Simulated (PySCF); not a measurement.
# RbF (SMILES [F][Rb]): B2PLYP/STO-3G

Aim: the vertical ionisation energy of RbF at B2PLYP/STO-3G, from 2 runs. 

The calculation is run with PySCF 2.14.0.

15 further runs of the same task are left out: 5 that didn't finish, 10 set aside as unsound or not needed.

**What is known from experiment.**

Rubidium fluoride, RbF, as a free gas-phase molecule

The free RbF molecule is a strongly ionic diatomic, close to Rb⁺F⁻, with a compiled equilibrium bond length Re of 227.0 pm [1]. As an equilibrium distance, this compares directly with the minimum of a calculated potential curve.

The charge separation shows in the electric dipole moment, given in reference works as 28.53 × 10⁻³⁰ C m [1] and 8.55 D [2], which are the same within rounding.

The stretching frequency is 373.3 cm⁻¹ [1]. The source calls it the fundamental, but it is probably the harmonic constant ωe, which compares directly with the harmonic frequency of a static calculation. The true fundamental would then lie roughly 4 cm⁻¹ lower, because of anharmonicity.

For breaking the bond, the compiled energies differ. One is 485 kJ/mol, given as De for dissociation to neutral atoms [1]; the others are 119.5 kcal/mol [4] and 120 kcal/mol [3], some 15 to 17 kJ/mol higher. The zero-point energy of the molecule, about 2 kJ/mol, cannot explain that gap, since it would make De the higher value, not the lower.

The enthalpy of formation of the gas from the elements is −77.7 kcal/mol at 298.15 K, an old compiled value [5]. Combined with the well-known formation enthalpies of the gaseous atoms, it implies a bond energy closer to the lower of the dissociation energies above.

Sources

[1] a printed reference work, on ionic bonding in gas-phase alkali halide molecules
[2] a printed reference work, on bond lengths and dipole moments of small molecules
[3] a printed reference work, on flame atomization and dissociation of metal compounds
[4] a printed reference work, on bond lengths and energies of heteronuclear diatomics
[5] a printed reference work, on thermodynamic tables of gaseous halides and elements

The runs below aren't set against these values.

### 1 The system as given

RbF has 2 atoms, charge 0, and is taken as a singlet. As SMILES, `[F][Rb]`. The shape comes from GFN2-xTB, which is rough for such elements, and wasn't checked as a minimum.

Bond lengths: F1–Rb2 2.198 Å.

### 2 A single-point energy at B2PLYP/STO-3G

calc.py reads:

```python
# RbF
from pyscf import gto, dft, mp

system = gto.M(
    atom='''
F      0.000000     0.000000     0.000000
Rb     0.000000     0.000000     2.197590
''',
    basis='sto-3g',
    verbose=3,
    max_memory=1860,
)

mf = dft.RKS(system)
mf.xc = '0.53*HF + 0.47*B88, 0.73*LYP'
mf.conv_tol = 1e-10
mf.grids.level = 5
mf.kernel()
if not mf.converged:
    mf = mf.newton().run(mf.mo_coeff, mf.mo_occ)

pt = mp.MP2(mf, frozen=15).run()
etot = mf.e_tot + 0.27 * pt.e_corr
print('PT2 part  %.8f' % (0.27 * pt.e_corr))
print('Final energy', etot)
```

The run is started by

```bash
$ OMP_NUM_THREADS=1 python calc.py
```

Standard output:

```text
converged SCF energy = -3006.93111348727
E(RMP2) = -3007.00035197173  E_corr = -0.0692384844641123
E(SCS-RMP2) = -3007.00409065362  E_corr = -0.072977166353906
PT2 part  -0.01869439
Final energy -3006.9498078780757
```

Run time: 2.9 s. Hardware: 1 thread of Intel Xeon 6975P-C (Granite Rapids), shared host; peak memory 0.2 GiB.

### 3 The doublet cation, same level

job.py reads:

```python
from pyscf import gto, dft, mp

mol = gto.M(
    atom='F 0.000000 0.000000 0.000000; Rb 0.000000 0.000000 2.197590',
    charge=1,
    spin=1,
    basis='sto-3g',
    max_memory=1860,
    verbose=3,
)

myscf = dft.UKS(mol)
myscf.xc = '0.53*HF + 0.47*B88, 0.73*LYP'
myscf.grids.level = 5
myscf.conv_tol = 1e-10
myscf.kernel()
if not myscf.converged:
    myscf = myscf.newton().run(myscf.mo_coeff, myscf.mo_occ)

pt = mp.MP2(myscf, frozen=15).run()
energy = myscf.e_tot + 0.27 * pt.e_corr
print('PT2 part  %.8f' % (0.27 * pt.e_corr))
print(f'total energy: {energy:.8f} hartree')
```

The run is started by

```bash
$ OMP_NUM_THREADS=1 python job.py
```

Standard output:

```text
WARN: HOMO -0.613212040470789 >= LUMO -0.61321204047079

converged SCF energy = -3006.87571198163  <S^2> = 0.75019967  2S+1 = 2.0001997
E(UMP2) = -3006.89555118125  E_corr = -0.0198391996247277
E(SCS-UMP2) = -3006.89561850153  E_corr = -0.0199065199042018
PT2 part  -0.00535658
total energy: -3006.88106857 hartree
```

It took 3.6 s on 1 thread of Intel Xeon 6975P-C (Granite Rapids), shared host; peak memory 0.2 GiB.

### 4 Results

At B2PLYP/STO-3G, 15 core orbitals frozen:

| quantity | value |
| --- | --- |
| singlet RbF: total energy | -3006.94981 Eh |
| singlet RbF: dipole moment (SCF part) | 5.77 D |
| singlet RbF: HOMO energy (SCF part's orbitals) | -0.39 eV |
| singlet RbF: LUMO energy (SCF part's orbitals) | 6.17 eV |
| singlet RbF: HOMO–LUMO gap (SCF part's orbitals) | 6.56 eV |
| doublet cation: total energy | -3006.88107 Eh |
| doublet cation: HOMO energy (SCF part's orbitals) (highest over α and β) | -15.39 eV |
| doublet cation: LUMO energy (SCF part's orbitals) (lowest over α and β) | -4.06 eV |
| doublet cation: ⟨S²⟩ | 0.750 |
| vertical ionisation energy (to the doublet cation), in doubt | 1.870 eV |

In words: The vertical ionisation energy comes to 1.87 eV (180 kJ/mol). The negative HOMO energy of the first species, 0.39 eV, lies 1.48 eV below that difference. In a minimal basis such a difference can be off by several eV, whatever the method. Relativity is left out (singlet RbF) although the molecule holds a heavy atom. Relativity is left out (doublet cation) although the molecule holds a heavy atom.
